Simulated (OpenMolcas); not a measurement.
# singlet PH: a chain of runs

Aim: the energy (UHF/6-31G*), then the energy (CASSCF(2,2)/6-31G*), then the energy (CASPT2(2,2)/6-31G*), then a single-point energy (SC-NEVPT2(2,2)/6-31G*), then a single-point energy (MRCI(2,2)/6-31G*) of singlet PH. 

The results are computed with OpenMolcas 26.06.

2 further runs of the same task are left out: 2 that didn't finish.

**Experimental background.**

The values here are for the free PH radical in the gas phase and its deuterated form PD, all taken from reference works. For the X ³Σ⁻ ground state, an equilibrium P–H bond length of 1.422 Å is tabulated [2]. Rotational analysis of the emission bands of ³¹P²H gives r₀ = 1.429 Å in the same state and 1.461 Å in the excited A ³Π state [3], so the bond lengthens by 0.032 Å on excitation. The r₀ values are effective lengths for the lowest vibrational level and include zero-point motion, which makes them longer than the equilibrium length by roughly 0.01 Å.

The rotational constants B₀, from the electronic emission spectrum, are 8.412 cm⁻¹ (X ³Σ⁻) and 8.025 cm⁻¹ (A ³Π) for ³¹P¹H, and 4.363 and 4.175 cm⁻¹ for the same two states of ³¹P²H [3]. Deuteration nearly halves B₀ because it almost doubles the reduced mass, while the drop from X to A in both isotopologues reflects the longer bond of the excited state. These constants also refer to the lowest vibrational level, and so lie slightly below the equilibrium constants.

The harmonic frequency ωₑ of the ground state is tabulated as 2380 cm⁻¹ [2], but this is an old value, and later measurements give about 2365 cm⁻¹. The electron affinity of the neutral radical is 1.03 eV [1].

Sources

[1] a printed reference work, on molecular dipole moments, polarizabilities and electron affinities
[2] a printed reference work, on ab initio calculations of small molecule properties
[3] a printed reference work, on spectroscopic constants of diatomic molecules

The runs below aren't set against these values.

**1. Starting point**

PH has 2 atoms, charge 0, and is taken as a singlet. As SMILES of the parent species, `[PH]`. The shape is that of a PBE0-D4/def2-TZVP optimisation. That shape belongs to the parent species and isn't relaxed for this state.

Bond lengths: P1–H2 1.428 Å.

**2. The energy at UHF/6-31G(d) (spherical functions) (run 1)**

The input, struct.xyz:

```xyz
2

P      0.000000     0.000000    -0.014610
H      0.000000     0.000000     1.413680
```

The input, step1.inp:

```
>>> EXPORT MOLCAS_PRINT=2

&GATEWAY
  BASLIB
  $CurrDir
  COORD
  struct.xyz
  BASIS
  6-31Gs
  GROUP
  NoSym

&SEWARD

&SCF
  UHF
  SCRAMBLE
  0.25
  PRORBITALS
  1 1
```

The basis set 6-31G* is read from a file made from the Basis Set Exchange's data (not shown).

Started as:

```
export MOLCAS_MEM=1860
pymolcas step1.inp > step1.log
```

The program printed, shortened:

```text
--- Start Module: gateway ---
[...]
--- Stop Module: gateway /rc=_RC_ALL_IS_WELL_ ---
--- Start Module: seward ---
[...]
      Basis functions           20
--- Stop Module: seward /rc=_RC_ALL_IS_WELL_ ---
--- Start Module: scf ---
[...]
       Convergence after  38 Iterations
[...]
::    Total SCF energy                               -341.2428645711
[...]
      Total spin, S                                     0.6251008789
[...]
      Total electronic charge=   16.000000
      Total            charge=   -0.000000
[...]
      Dipole Moment (debye):
      Origin of the operator (angstrom)=    0.0000    0.0000    0.0304
                   X=  3.8208E-05               Y= -2.8847E-05               Z=  6.2600E-01           Total=  6.2600E-01
      Quadrupole Moment (debye*angstrom):
[...]
--- Stop Module: scf /rc=_RC_ALL_IS_WELL_ ---
[...]
```

Run time: 2.3 s. Hardware: 1 thread of Arm Neoverse V1, shared host; peak memory 0.37 GiB.

**3. A single-point energy at CASSCF(2,2)/6-31G(d) (spherical functions) (run 2)**

struct.xyz is that of step 2.

The input, step2.inp:

```
>>> EXPORT MOLCAS_PRINT=2

&gateway
 baslib = $CurrDir
 coord = struct.xyz
 basis = 6-31Gs
 group = NoSym

&seward

&rasscf
 fileorb = $CurrDir/step1.UnaOrb
 spin = 1
 nactel = 2 0 0
 inactive = 7
 ras2 = 2
 orblisting = Nothing
```

The basis set 6-31G* is read from a file made from the Basis Set Exchange's data (not shown).

Started as:

```
export MOLCAS_MEM=1860
pymolcas step2.inp > step2.log
```

The program printed, shortened:

```text
--- Start Module: gateway ---
[...]
--- Stop Module: gateway /rc=_RC_ALL_IS_WELL_ ---
--- Start Module: seward ---
[...]
      Basis functions           20
--- Stop Module: seward /rc=_RC_ALL_IS_WELL_ ---
--- Start Module: rasscf ---
[...]
      Number of active orbitals                  2
[...]
      Spin quantum number                      0.0
[...]
      Active orbitals                            2
[...]
      Number of CSFs                             3
[...]
      Number of root(s) required                 1
[...]
      Convergence after  7 iterations
[...]
      printout of CI-coefficients larger than  0.05 for root  1
      energy=    -341.211328
      conf/sym  11     Coeff  Weight
             1  20  -0.70711 0.50000
             3  02   0.70711 0.50000
      Natural orbitals and occupation numbers for root  1
      sym 1:   1.000000   1.000000
      ************************************************************************************************************************
      *                                                    Final results                                                     *
[...]
::    RASSCF root number  1 Total energy:   -341.21132837
[...]
      Total electronic charge=   16.000000
      Total            charge=   -0.000000
[...]
      Dipole Moment (debye):
      Origin of the operator (angstrom)=    0.0000    0.0000    0.0304
                   X=  6.8071E-06               Y= -5.1072E-06               Z=  6.8579E-01           Total=  6.8579E-01
      Quadrupole Moment (debye*angstrom):
[...]
--- Stop Module: rasscf /rc=_RC_ALL_IS_WELL_ ---
[...]
```

Wall time 1.7 s (1 thread of Arm Neoverse V1, shared host); peak memory 0.37 GiB.

**4. The energy at CASPT2(2,2)/6-31G(d) (spherical functions) (run 3)**

struct.xyz is that of step 3.

The input, step3.inp:

```
>>> EXPORT MOLCAS_PRINT=2

&GATEWAY
 BasLib=$CurrDir
 Coord=struct.xyz
 Basis=6-31Gs
 Group=NoSym

&SEWARD

&RASSCF
 FileOrb=$CurrDir/step2.RasOrb
 Spin=1
 Nactel=2 0 0
 Inactive=7
 Ras2=2
 OrbListing=Nothing

&CASPT2
 Imaginary=0.1
 Frozen=5
```

The basis set 6-31G* is read from a file made from the Basis Set Exchange's data (not shown).

Started as:

```
export MOLCAS_MEM=1860
pymolcas step3.inp > step3.log
```

The program printed, shortened:

```text
--- Start Module: gateway ---
[...]
--- Stop Module: gateway /rc=_RC_ALL_IS_WELL_ ---
[...]
      Basis functions           20
[...]
--- Start Module: rasscf ---
[...]
      Number of active orbitals                  2
[...]
      Spin quantum number                      0.0
[...]
      Active orbitals                            2
[...]
      Number of CSFs                             3
[...]
      Number of root(s) required                 1
[...]
      Convergence after  4 iterations
[...]
      printout of CI-coefficients larger than  0.05 for root  1
      energy=    -341.211328
      conf/sym  11     Coeff  Weight
             1  20  -0.70711 0.50000
             3  02   0.70711 0.50000
      Natural orbitals and occupation numbers for root  1
      sym 1:   1.000000   1.000000
      ************************************************************************************************************************
      *                                                    Final results                                                     *
[...]
::    RASSCF root number  1 Total energy:   -341.21132837
[...]
      Total electronic charge=   16.000000
      Total            charge=   -0.000000
[...]
      Dipole Moment (debye):
      Origin of the operator (angstrom)=    0.0000    0.0000    0.0304
                   X=  2.0999E-06               Y= -1.5572E-06               Z=  6.8580E-01           Total=  6.8580E-01
      Quadrupole Moment (debye*angstrom):
[...]
--- Stop Module: rasscf /rc=_RC_ALL_IS_WELL_ ---
--- Start Module: caspt2 ---
[...]
 ###    WARNING: User changed nr of frozen orbitals.                         ###
 ###############################################################################
[...]
      E2 (Variational):          -0.0771949997
      Total energy:            -341.2885233680
[...]
      Reference weight:           0.96378
[...]
::    CASPT2 Root  1     Total energy:   -341.28852337
[...]
--- Stop Module: caspt2 /rc=_RC_ALL_IS_WELL_ ---
[...]
```

Run time: 1.7 s. Hardware: 1 thread of Arm Neoverse V1, shared host; peak memory 0.37 GiB.

**5. A single-point energy at SC-NEVPT2(2,2)/6-31G(d) (spherical functions) (run 4)**

struct.xyz is that of step 4.

The input, step4.input:

```
&GATEWAY
BasLib = $CurrDir
Coord = struct.xyz
Basis = 6-31Gs
Group = NoSym
&SEWARD
&RASSCF
FileOrb = $CurrDir/step2.RasOrb
Spin = 1
Nactel = 2 0 0
Inactive = 7
Ras2 = 2
OrbListing = Nothing
&CASPT2
SC-NEVPT2
Frozen = 5
```

The basis set 6-31G* is read from a file made from the Basis Set Exchange's data (not shown).

Started as:

```
export MOLCAS_MEM=1860
pymolcas step4.input > step4.log
```

The program printed, shortened:

```text
--- Start Module: gateway ---
[...]
--- Stop Module: gateway /rc=_RC_ALL_IS_WELL_ ---
[...]
      Basis functions           20
[...]
--- Start Module: rasscf ---
[...]
      Number of active orbitals                  2
[...]
      Spin quantum number                      0.0
[...]
      Active orbitals                            2
[...]
      Number of CSFs                             3
[...]
      Number of root(s) required                 1
[...]
      Convergence after  4 iterations
[...]
      printout of CI-coefficients larger than  0.05 for root  1
      energy=    -341.211328
      conf/sym  11     Coeff  Weight
             1  20  -0.70711 0.50000
             3  02   0.70711 0.50000
      Natural orbitals and occupation numbers for root  1
      sym 1:   1.000000   1.000000
      ************************************************************************************************************************
      *                                                    Final results                                                     *
[...]
::    RASSCF root number  1 Total energy:   -341.21132837
[...]
      Total electronic charge=   16.000000
      Total            charge=   -0.000000
[...]
      Dipole Moment (debye):
      Origin of the operator (angstrom)=    0.0000    0.0000    0.0304
                   X=  2.0999E-06               Y= -1.5572E-06               Z=  6.8580E-01           Total=  6.8580E-01
      Quadrupole Moment (debye*angstrom):
[...]
--- Stop Module: rasscf /rc=_RC_ALL_IS_WELL_ ---
--- Start Module: caspt2 ---
[...]
 ###    WARNING: User changed nr of frozen orbitals.                         ###
 ###############################################################################
[...]
      E2 (Variational):          -0.0771060041
[...]
      E2 (Variational):          -0.0771060044
      Total energy:            -341.2884343727
[...]
      Reference weight:           0.96335
[...]
::    SC-NEVPT2 Root  1     Total energy:   -341.28843437
[...]
--- Stop Module: caspt2 /rc=_RC_ALL_IS_WELL_ ---
[...]
```

Wall time 1.7 s (1 thread of Arm Neoverse V1, shared host); peak memory 0.37 GiB.

**6. A single-point energy at MRCI(2,2)/6-31G(d) (spherical functions) (run 5)**

struct.xyz is that of step 5.

The input, step5.inp:

```
>>> EXPORT MOLCAS_PRINT=2

&GATEWAY
 BasLib = $CurrDir
 Coord = struct.xyz
 Basis = 6-31Gs
 Group = NoSym

&SEWARD

&RASSCF
 FileOrb = $CurrDir/step2.RasOrb
 Spin = 1
 Nactel = 2 0 0
 Inactive = 7
 Ras2 = 2
 OrbListing = Nothing

&MOTRA
 LumOrb
 Frozen = 5

&GUGA
 Electrons = 6
 Spin = 1
 Inactive = 2
 Active = 2
 CIAll = 1

&MRCI
 SDCI
```

The basis set 6-31G* is read from a file made from the Basis Set Exchange's data (not shown).

Started as:

```
export MOLCAS_MEM=1860
pymolcas step5.inp > step5.log
```

The program printed, shortened:

```text
--- Start Module: gateway ---
[...]
--- Stop Module: gateway /rc=_RC_ALL_IS_WELL_ ---
[...]
      Basis functions           20
[...]
      Number of active orbitals                  2
[...]
      Spin quantum number                      0.0
[...]
      Active orbitals                            2
[...]
      Number of CSFs                             3
[...]
      Number of root(s) required                 1
[...]
      Convergence after  4 iterations
[...]
      printout of CI-coefficients larger than  0.05 for root  1
      energy=    -341.211328
      conf/sym  11     Coeff  Weight
             1  20  -0.70711 0.50000
             3  02   0.70711 0.50000
      Natural orbitals and occupation numbers for root  1
      sym 1:   1.000000   1.000000
      ************************************************************************************************************************
      *                                                    Final results                                                     *
[...]
::    RASSCF root number  1 Total energy:   -341.21132837
[...]
      Dipole Moment (debye):
      Origin of the operator (angstrom)=    0.0000    0.0000    0.0304
                   X=  2.0999E-06               Y= -1.5572E-06               Z=  6.8580E-01           Total=  6.8580E-01
      Quadrupole Moment (debye*angstrom):
[...]
      *** WARNING: Default frozen orbitals is overwritten by user input.
      *** Default values:   5
[...]
--- Start Module: guga ---
[...]
--- Stop Module: guga /rc=_RC_ALL_IS_WELL_ ---
--- Start Module: mrci ---
[...]
       (But an ACPF correction will be computed)
       USE THE DEFAULT ACPF G-VALUE GFAC=  0.33333333333333331
[...]
                      CI ENERGY:  -341.30468394
[...]
                ACPF CORRECTION:    -0.00352571
[...]
      Total electronic charge=   16.000000
      Total            charge=   -0.000000
[...]
     ACPF CORRECTION:     -0.00352571
[...]
  CI State   1     Total energy:   -341.30468394     QDav:     -0.00539035     QACPF:     -0.00352571
[...]
--- Stop Module: mrci /rc=_RC_ALL_IS_WELL_ ---
[...]
```

Wall time 1.8 s (1 thread of Arm Neoverse V1, shared host); peak memory 0.37 GiB.

**7. Summary of results**

| quantity | value |
| --- | --- |
| run 1, UHF/6-31G*: total energy | -341.24286 Eh |
| run 1, UHF/6-31G*: dipole moment | 0.63 D |
| run 1, UHF/6-31G*: HOMO energy | -9.91 eV |
| run 1, UHF/6-31G*: LUMO energy | 0.82 eV |
| run 1, UHF/6-31G*: HOMO–LUMO gap | 10.73 eV |
| run 1, UHF/6-31G*: ⟨S²⟩ | 1.016 |
| run 2, CASSCF(2,2)/6-31G*: total energy | -341.21133 Eh |
| run 2, CASSCF(2,2)/6-31G*: dipole moment (CASSCF density) | 0.69 D |
| run 3, CASPT2(2,2)/6-31G*: total energy | -341.28852 Eh |
| run 3, CASPT2(2,2)/6-31G*: dipole moment (CASSCF density) | 0.69 D |
| run 4, SC-NEVPT2(2,2)/6-31G*: total energy | -341.28843 Eh |
| run 4, SC-NEVPT2(2,2)/6-31G*: dipole moment (CASSCF density) | 0.69 D |
| run 5, MRCI(2,2)/6-31G*: total energy | -341.30468 Eh |
| run 5, MRCI(2,2)/6-31G*: dipole moment (CASSCF density) | 0.69 D |

⟨S²⟩ (run 1, UHF/6-31G*) is 1.02 where a pure singlet has 0.00: the reference is spin-contaminated.
